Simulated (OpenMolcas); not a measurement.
# PF3 (phosphorus trifluoride): a chain of runs

We compute the energy (HF/ANO-RCC-MB), then the energy (CASSCF(2,2)/ANO-RCC-VDZP), then an energy scan (CASPT2(2,2)/ANO-RCC-VDZP), then an energy scan (SC-NEVPT2(2,2)/ANO-RCC-VDZP), then an energy scan (MC-PDFT[tPBE](2,2)/ANO-RCC-VDZP) of PF3 (phosphorus trifluoride). 

The calculation is run with OpenMolcas 26.06.

**Experimental background.**

These values describe the free PF₃ molecule in the gas phase, a pyramidal symmetric top, and all come from reference works. The rotational constant for the axes perpendicular to the symmetry axis (A = B) is 7819.9 MHz, compiled from rotational spectroscopy [5]. Another compilation gives 0.260847 cm⁻¹ [4], which on conversion agrees to about 0.1 MHz.

All four fundamentals appear in two compilations each. The symmetric stretch ν₁ (A₁) is put at 893.2 cm⁻¹ [2] and 892 cm⁻¹ [3], and the symmetric bend ν₂ (A₁) at 486.5 cm⁻¹ [2] and 487 cm⁻¹ [3]. The degenerate stretch ν₃ (E) is put at 858.4 cm⁻¹ [2] and 860 cm⁻¹ [1], and the degenerate bend ν₄ (E) at 345.6 cm⁻¹ [2] and 344 cm⁻¹ [1]. Within each pair the difference is below 2 cm⁻¹. Because these are observed fundamentals, harmonic wavenumbers calculated for the static molecule should lie higher, by roughly 10 cm⁻¹ for the stretches.

The dipole moment is given as 1.03 D [9] and 1.0 D [7]. For the geometry, one work gives a P–F length of 157 pm and an F–P–F angle of 97.7° [6]. Another gives a length of 1.56 Å, from gas electron diffraction or microwave work [8].

The first ionisation energy is 12.30 eV [13]. This matches the vertical energy usually reported for PF₃; the adiabatic energy is lower. The electron affinity is given as −1 eV [13], the negative sign meaning that the anion lies above the neutral molecule and a free electron.

The enthalpy of formation is less settled. The standard value for the gas is given as −958.4 kJ/mol [10], whereas other compilations have about −919 kJ/mol. A value of −944.8 kJ/mol, derived from the reaction of CaF₂ with PCl₃ [12], is 13.6 kJ/mol less negative than the first. An older value for the ideal gas, formed from the elements at 0 K, is −224.0 ± 0.9 kcal/mol [11]. Any comparison must use the same reference form of phosphorus, since red phosphorus lies below white by roughly 18 kJ/mol per mole of atoms.

Three geometric values are doubtful. A P–F length of 1.54 Å [7] is an old value and is short against the usual 1.57 Å. The accompanying F–P–F angle of 104° [7] is also old and is clearly too wide, the usual angle being about 97.8°. An angle of 96.9°, from gas electron diffraction or microwave work [8], is much closer but still slightly low, and later gas-phase work favours the larger angle.

Sources

[1] a printed reference work, on vibrational frequencies and rotational constants of small molecules
[2] a printed reference work, on vibrational frequencies of pyramidal inorganic molecules and ions
[3] a printed reference work, on rotational constants, vibrational frequencies and rotation barriers of molecules
[4] a printed reference work, on rotational constants and geometries of four-atomic molecules
[5] a printed reference work, on rotational energy levels of symmetric rotor molecules
[6] a printed reference work, on bonding and geometry of period 3 fluorides
[7] a printed reference work, on dipole moments and bond data of small molecules
[8] a printed reference work, on shapes of AB3 molecules and bond angles
[9] a printed reference work, on dielectric and dipole properties of inorganic substances
[10] a printed reference work, on standard thermodynamic properties of inorganic substances
[11] a printed reference work, on enthalpies of formation of small gas molecules
[12] a printed reference work, on thermochemistry and electrode potentials of phosphorus compounds
[13] a printed reference work, on absolute electronegativity and hardness of atoms and ligands

The runs below aren't set against these values.

**1. Starting point**

PF3 has 4 atoms, charge 0, and is taken as a singlet. As SMILES, `FP(F)F`. The coordinates come from a PBE0-D4/def2-TZVP relaxation.

Bond lengths: F1–P2 1.572 Å, P2–F3 1.572 Å, P2–F4 1.572 Å. Angles: F1–P2–F3 97.6°, F1–P2–F4 97.6°, F3–P2–F4 97.6°.

**2. The energy at HF/ANO-RCC-MB (DKH2) (run 1)**

input.xyz

```xyz
4

F      0.834400    -0.663200     0.874500
P     -0.297500     0.314600     0.392300
F     -1.061900    -0.696500    -0.536900
F      0.525000     1.045200    -0.730000
```

step1.inp

```
&GATEWAY
  Coord=input.xyz
  Basis=ANO-RCC-MB
  Group=NoSym

&SEWARD

&SCF
  PrOrbitals=0

&LOCALISATION
  Occupied
  Freeze
  Pipek-Mezey

&LOCALISATION
  FileOrb=$Project.LocOrb
  Virtual
  Pipek-Mezey
```

Run with:

```bash
$ export MOLCAS_MEM=1860
$ pymolcas step1.inp > step1.log
```

Log:

```text
--- Start Module: gateway ---
[...]
--- Stop Module: gateway /rc=_RC_ALL_IS_WELL_ ---
[...]
      Basis functions           24
[...]
       Convergence after   8 Iterations
[...]
::    Total SCF energy                               -639.9619238179
[...]
      Total spin, S                                     0.0000000000
[...]
      Total electronic charge=   42.000000
      Total            charge=   -0.000000
[...]
      Dipole Moment (debye):
      Origin of the operator (angstrom)=   -0.0405    0.0428    0.0534
                   X= -1.0700E+00               Y=  1.1316E+00               Z=  1.4112E+00           Total=  2.1016E+00
      Quadrupole Moment (debye*angstrom):
[...]
--- Start Module: localisation ---
[...]
--- Stop Module: localisation /rc=_RC_ALL_IS_WELL_ ---
--- Start Module: localisation ---
[...]
--- Stop Module: localisation /rc=_RC_ALL_IS_WELL_ ---
[...]
```

Run time: 1.7 s. Hardware: 1 thread of Intel Xeon 6975P-C (Granite Rapids), shared host; peak memory 0.38 GiB.

**3. The energy at CASSCF(2,2)/ANO-RCC-VDZP (DKH2) (run 2)**

input.xyz is that of step 2.

step2.inp

```
&GATEWAY
Coord=input.xyz
Basis=ANO-RCC-MB
Group=NoSym
&SEWARD
&RASSCF
FileOrb=$CurrDir/step1.LocOrb
Alter=2
1 18 21
1 22 24
Spin=1
Nactel=2 0 0
Inactive=20
Ras2=2
OrbListing=Nothing
>>> COPY $Project.RunFile RUNFIL1
>>> COPY $Project.RasOrb INPORB
&GATEWAY
Coord=input.xyz
Basis=ANO-RCC-VDZP
Group=NoSym
&SEWARD
>>> COPY $Project.RunFile RUNFIL2
&EXPBAS
&RASSCF
FileOrb=$Project.ExpOrb
Spin=1
Nactel=2 0 0
Inactive=20
Ras2=2
OrbListing=Nothing
```

Run with:

```bash
$ export MOLCAS_MEM=1860
$ pymolcas step2.inp > step2.log
```

Log:

```text
--- Start Module: gateway ---
[...]
--- Stop Module: gateway /rc=_RC_ALL_IS_WELL_ ---
[...]
      Basis functions           24
[...]
      Number of active orbitals                  2
[...]
      Spin quantum number                      0.0
[...]
      Active orbitals                            2
[...]
      Number of CSFs                             3
[...]
      Number of root(s) required                 1
[...]
      Convergence after 14 iterations
[...]
      printout of CI-coefficients larger than  0.05 for root  1
      energy=    -639.976395
      conf/sym  11     Coeff  Weight
             1  20   0.99431 0.98866
             3  02  -0.10649 0.01134
      Natural orbitals and occupation numbers for root  1
      sym 1:   1.977321   0.022679
      ************************************************************************************************************************
      *                                                    Final results                                                     *
[...]
::    RASSCF root number  1 Total energy:   -639.97639538
[...]
      Basis functions           60
[...]
--- Start Module: expbas ---
[...]
--- Stop Module: expbas /rc=_RC_ALL_IS_WELL_ ---
--- Start Module: rasscf ---
[...]
      Convergence after 19 iterations
[...]
      Natural orbitals and occupation numbers for root  1
      sym 1:   1.983568   0.016432
      ************************************************************************************************************************
      *                                                    Final results                                                     *
[...]
::    RASSCF root number  1 Total energy:   -640.35708873
[...]
      Total electronic charge=   42.000000
      Total            charge=   -0.000000
[...]
      Dipole Moment (debye):
      Origin of the operator (angstrom)=   -0.0405    0.0428    0.0534
                   X= -6.7599E-01               Y=  7.3401E-01               Z=  1.0612E+00           Total=  1.4567E+00
      Quadrupole Moment (debye*angstrom):
[...]
--- Stop Module: rasscf /rc=_RC_ALL_IS_WELL_ ---
[...]
```

It took 6.6 s on 1 thread of Intel Xeon 6975P-C (Granite Rapids), shared host; peak memory 0.41 GiB.

**4. The energy along one coordinate at CASPT2(2,2)/ANO-RCC-VDZP (DKH2, ipea shift 0.25 Eh, pt2 variant SS) (run 3)**

step3.input

```
>>> COPY $CurrDir/step2.RasOrb $Project.RasOrb
>>> ForEach K in (1, 2, 3, 4, 5, 6, 7, 8, 9)

&GATEWAY
  Coord
  $CurrDir/point$K.xyz
  Basis
  ANO-RCC-VDZP
  Group
  NoSym

&SEWARD

&RASSCF
  FileOrb
  $Project.RasOrb
  Spin
  1
  Nactel
  2 0 0
  Inactive
  20
  Ras2
  2
  OrbListing
  Nothing

&CASPT2
  Imaginary
  0.2
  Frozen
  8
>>> EndDo
```

Run with:

```bash
$ export MOLCAS_MEM=1860
$ pymolcas step3.input > step3.log
```

Log:

```text
[...]
      Basis functions           60
[...]
      Number of active orbitals                  2
[...]
      Spin quantum number                      0.0
[...]
      Active orbitals                            2
[...]
      Number of CSFs                             3
[...]
      Number of root(s) required                 1
[...]
      Convergence after 15 iterations
[...]
      Natural orbitals and occupation numbers for root  1
      sym 1:   1.990255   0.009745
      ************************************************************************************************************************
      *                                                    Final results                                                     *
[...]
::    RASSCF root number  1 Total energy:   -640.32856134
[...]
::    CASPT2 Root  1     Total energy:   -640.98998463
[...]
      Convergence after 17 iterations
[...]
      Natural orbitals and occupation numbers for root  1
      sym 1:   1.983544   0.016456
      ************************************************************************************************************************
      *                                                    Final results                                                     *
[...]
      Convergence after 24 iterations
[...]
      Natural orbitals and occupation numbers for root  1
      sym 1:   1.670236   0.329764
      ************************************************************************************************************************
      *                                                    Final results                                                     *
[...]
      Convergence after 20 iterations
[...]
      Natural orbitals and occupation numbers for root  1
      sym 1:   1.351478   0.648522
      ************************************************************************************************************************
      *                                                    Final results                                                     *
[...]
      Convergence after 12 iterations
[...]
      Natural orbitals and occupation numbers for root  1
      sym 1:   1.130216   0.869784
      ************************************************************************************************************************
      *                                                    Final results                                                     *
[...]
::    RASSCF root number  1 Total energy:   -640.20530245
[...]
::    CASPT2 Root  1     Total energy:   -640.83600507
[...]
      Convergence after 12 iterations
[...]
::    RASSCF root number  1 Total energy:   -640.20440363
[...]
::    CASPT2 Root  1     Total energy:   -640.83332361
[...]
```

Run time: 41 s. Hardware: 1 thread of Intel Xeon 6975P-C (Granite Rapids), shared host; peak memory 0.41 GiB.

The scan, from its lowest point:

```
P2–F1 (Å)  energy (kJ/mol)
    1.414             84.9
    1.572              0.0
    1.729             13.6
    1.964             97.7
    2.279            231.0
    2.672            371.3
    3.143            459.1
    3.772            489.2
    4.715            496.2
```

**5. The energy along one coordinate at SC-NEVPT2(2,2)/ANO-RCC-VDZP (DKH2, pt2 variant SC-NEVPT2) (run 4)**

step4.inp

```
* F3P NEVPT2
>>> COPY $CurrDir/step2.RasOrb $Project.RasOrb
>>> ForEach K in (1, 2, 3, 4, 5, 6, 7, 8, 9)
&gateway
coord = $CurrDir/point$K.xyz
basis = ANO-RCC-VDZP
group = NoSym
&seward
&rasscf
fileorb = $Project.RasOrb
spin = 1
nactel = 2 0 0
inactive = 20
ras2 = 2
orblisting = Nothing
&caspt2
sc-nevpt2
frozen = 8
>>> EndDo
```

Run with:

```bash
$ export MOLCAS_MEM=1860
$ pymolcas step4.inp > step4.log
```

Log:

```text
[...]
      Basis functions           60
[...]
      Number of active orbitals                  2
[...]
      Spin quantum number                      0.0
[...]
      Active orbitals                            2
[...]
      Number of CSFs                             3
[...]
      Number of root(s) required                 1
[...]
      Convergence after 15 iterations
[...]
      printout of CI-coefficients larger than  0.05 for root  1
      energy=    -640.328561
      conf/sym  11     Coeff  Weight
             1  20   0.99756 0.99513
             3  02  -0.06980 0.00487
      Natural orbitals and occupation numbers for root  1
      sym 1:   1.990255   0.009745
      ************************************************************************************************************************
      *                                                    Final results                                                     *
[...]
::    RASSCF root number  1 Total energy:   -640.32856134
[...]
      E2 (Variational):          -0.6548833181
[...]
::    SC-NEVPT2 Root  1     Total energy:   -640.98333926
[...]
      Convergence after 17 iterations
[...]
      Natural orbitals and occupation numbers for root  1
      sym 1:   1.983544   0.016456
      ************************************************************************************************************************
      *                                                    Final results                                                     *
[...]
      Convergence after 24 iterations
[...]
      Natural orbitals and occupation numbers for root  1
      sym 1:   1.670236   0.329764
      ************************************************************************************************************************
      *                                                    Final results                                                     *
[...]
      Convergence after 20 iterations
[...]
      Natural orbitals and occupation numbers for root  1
      sym 1:   1.351478   0.648522
      ************************************************************************************************************************
      *                                                    Final results                                                     *
[...]
      Convergence after 12 iterations
[...]
::    RASSCF root number  1 Total energy:   -640.20530245
[...]
::    SC-NEVPT2 Root  1     Total energy:   -640.83224809
[...]
      Convergence after 12 iterations
[...]
::    RASSCF root number  1 Total energy:   -640.20440363
[...]
      E2 (Variational):          -0.6254255379
[...]
      Reference weight:           0.85307
[...]
::    SC-NEVPT2 Root  1     Total energy:   -640.82982917
[...]
```

It took 41 s on 1 thread of Intel Xeon 6975P-C (Granite Rapids), shared host; peak memory 0.41 GiB.

The scan, from its lowest point:

```
P2–F1 (Å)  energy (kJ/mol)
    1.414             91.0
    1.572              0.0
    1.729              7.3
    1.964             87.1
    2.279            222.2
    2.672            370.8
    3.143            459.6
    3.772            487.7
    4.715            494.1
```

**6. The energy along one coordinate at MC-PDFT[tPBE](2,2)/ANO-RCC-VDZP (DKH2) (run 5)**

step5.input

```
* F3P MC-PDFT
>>> COPY $CurrDir/step2.RasOrb $Project.RasOrb
>>> ForEach K in (1, 2, 3, 4, 5, 6, 7, 8, 9)
&GATEWAY
COORD
$CurrDir/point$K.xyz
BASIS
ANO-RCC-VDZP
GROUP
NoSym
&SEWARD
&RASSCF
FILEORB
$Project.RasOrb
SPIN
1
NACTEL
2 0 0
INACTIVE
20
RAS2
2
ORBLISTING
Nothing
&MCPDFT
KSDFT
T:PBE
>>> EndDo
```

Run with:

```bash
$ export MOLCAS_MEM=1860
$ pymolcas step5.input > step5.log
```

Log:

```text
--- Start Module: gateway ---
[...]
      Basis functions           60
[...]
      Number of active orbitals                  2
[...]
      Spin quantum number                      0.0
[...]
      Active orbitals                            2
[...]
      Number of CSFs                             3
[...]
      Number of root(s) required                 1
[...]
      Convergence after 15 iterations
[...]
      printout of CI-coefficients larger than  0.05 for root  1
      energy=    -640.328561
      conf/sym  11     Coeff  Weight
             1  20   0.99756 0.99513
             3  02  -0.06980 0.00487
      Natural orbitals and occupation numbers for root  1
      sym 1:   1.990255   0.009745
      ************************************************************************************************************************
      *                                                    Final results                                                     *
[...]
::    RASSCF root number  1 Total energy:   -640.32856134
[...]
::    MCPDFT root number  1 Total energy:   -641.69598014
[...]
      Convergence after 17 iterations
[...]
      Natural orbitals and occupation numbers for root  1
      sym 1:   1.983544   0.016456
      ************************************************************************************************************************
      *                                                    Final results                                                     *
[...]
      Convergence after 24 iterations
[...]
      Natural orbitals and occupation numbers for root  1
      sym 1:   1.670236   0.329764
      ************************************************************************************************************************
      *                                                    Final results                                                     *
[...]
      Convergence after 20 iterations
[...]
      Natural orbitals and occupation numbers for root  1
      sym 1:   1.351478   0.648522
      ************************************************************************************************************************
      *                                                    Final results                                                     *
[...]
      Convergence after 12 iterations
[...]
::    RASSCF root number  1 Total energy:   -640.20530245
[...]
::    MCPDFT root number  1 Total energy:   -641.53420082
[...]
      Convergence after 12 iterations
[...]
::    RASSCF root number  1 Total energy:   -640.20440363
[...]
      Total electronic charge=   42.000000
      Total            charge=   -0.000000
[...]
::    MCPDFT root number  1 Total energy:   -641.53173428
[...]
```

It took 41 s on 1 thread of Intel Xeon 6975P-C (Granite Rapids), shared host; peak memory 0.41 GiB.

The scan, from its lowest point:

```
P2–F1 (Å)  energy (kJ/mol)
    1.414             87.0
    1.572              0.0
    1.729             10.5
    1.964             88.4
    2.279            212.9
    2.672            361.8
    3.143            473.9
    3.772            511.7
    4.715            518.2
```

**7. Summary of results**

```
                                                         quantity          value
                               run 1, HF/ANO-RCC-MB: total energy  -639.96192 Eh
                              run 1, HF/ANO-RCC-MB: dipole moment         2.10 D
                                run 1, HF/ANO-RCC-MB: HOMO energy      -13.61 eV
                                run 1, HF/ANO-RCC-MB: LUMO energy        4.59 eV
                              run 1, HF/ANO-RCC-MB: HOMO–LUMO gap       18.21 eV
                    run 2, CASSCF(2,2)/ANO-RCC-VDZP: total energy  -640.35709 Eh
  run 2, CASSCF(2,2)/ANO-RCC-VDZP: dipole moment (CASSCF density)         1.46 D
       run 3, CASPT2(2,2)/ANO-RCC-VDZP: lowest energy of the scan  -641.02233 Eh
    run 4, SC-NEVPT2(2,2)/ANO-RCC-VDZP: lowest energy of the scan  -641.01802 Eh
run 5, MC-PDFT[tPBE](2,2)/ANO-RCC-VDZP: lowest energy of the scan  -641.72910 Eh
```
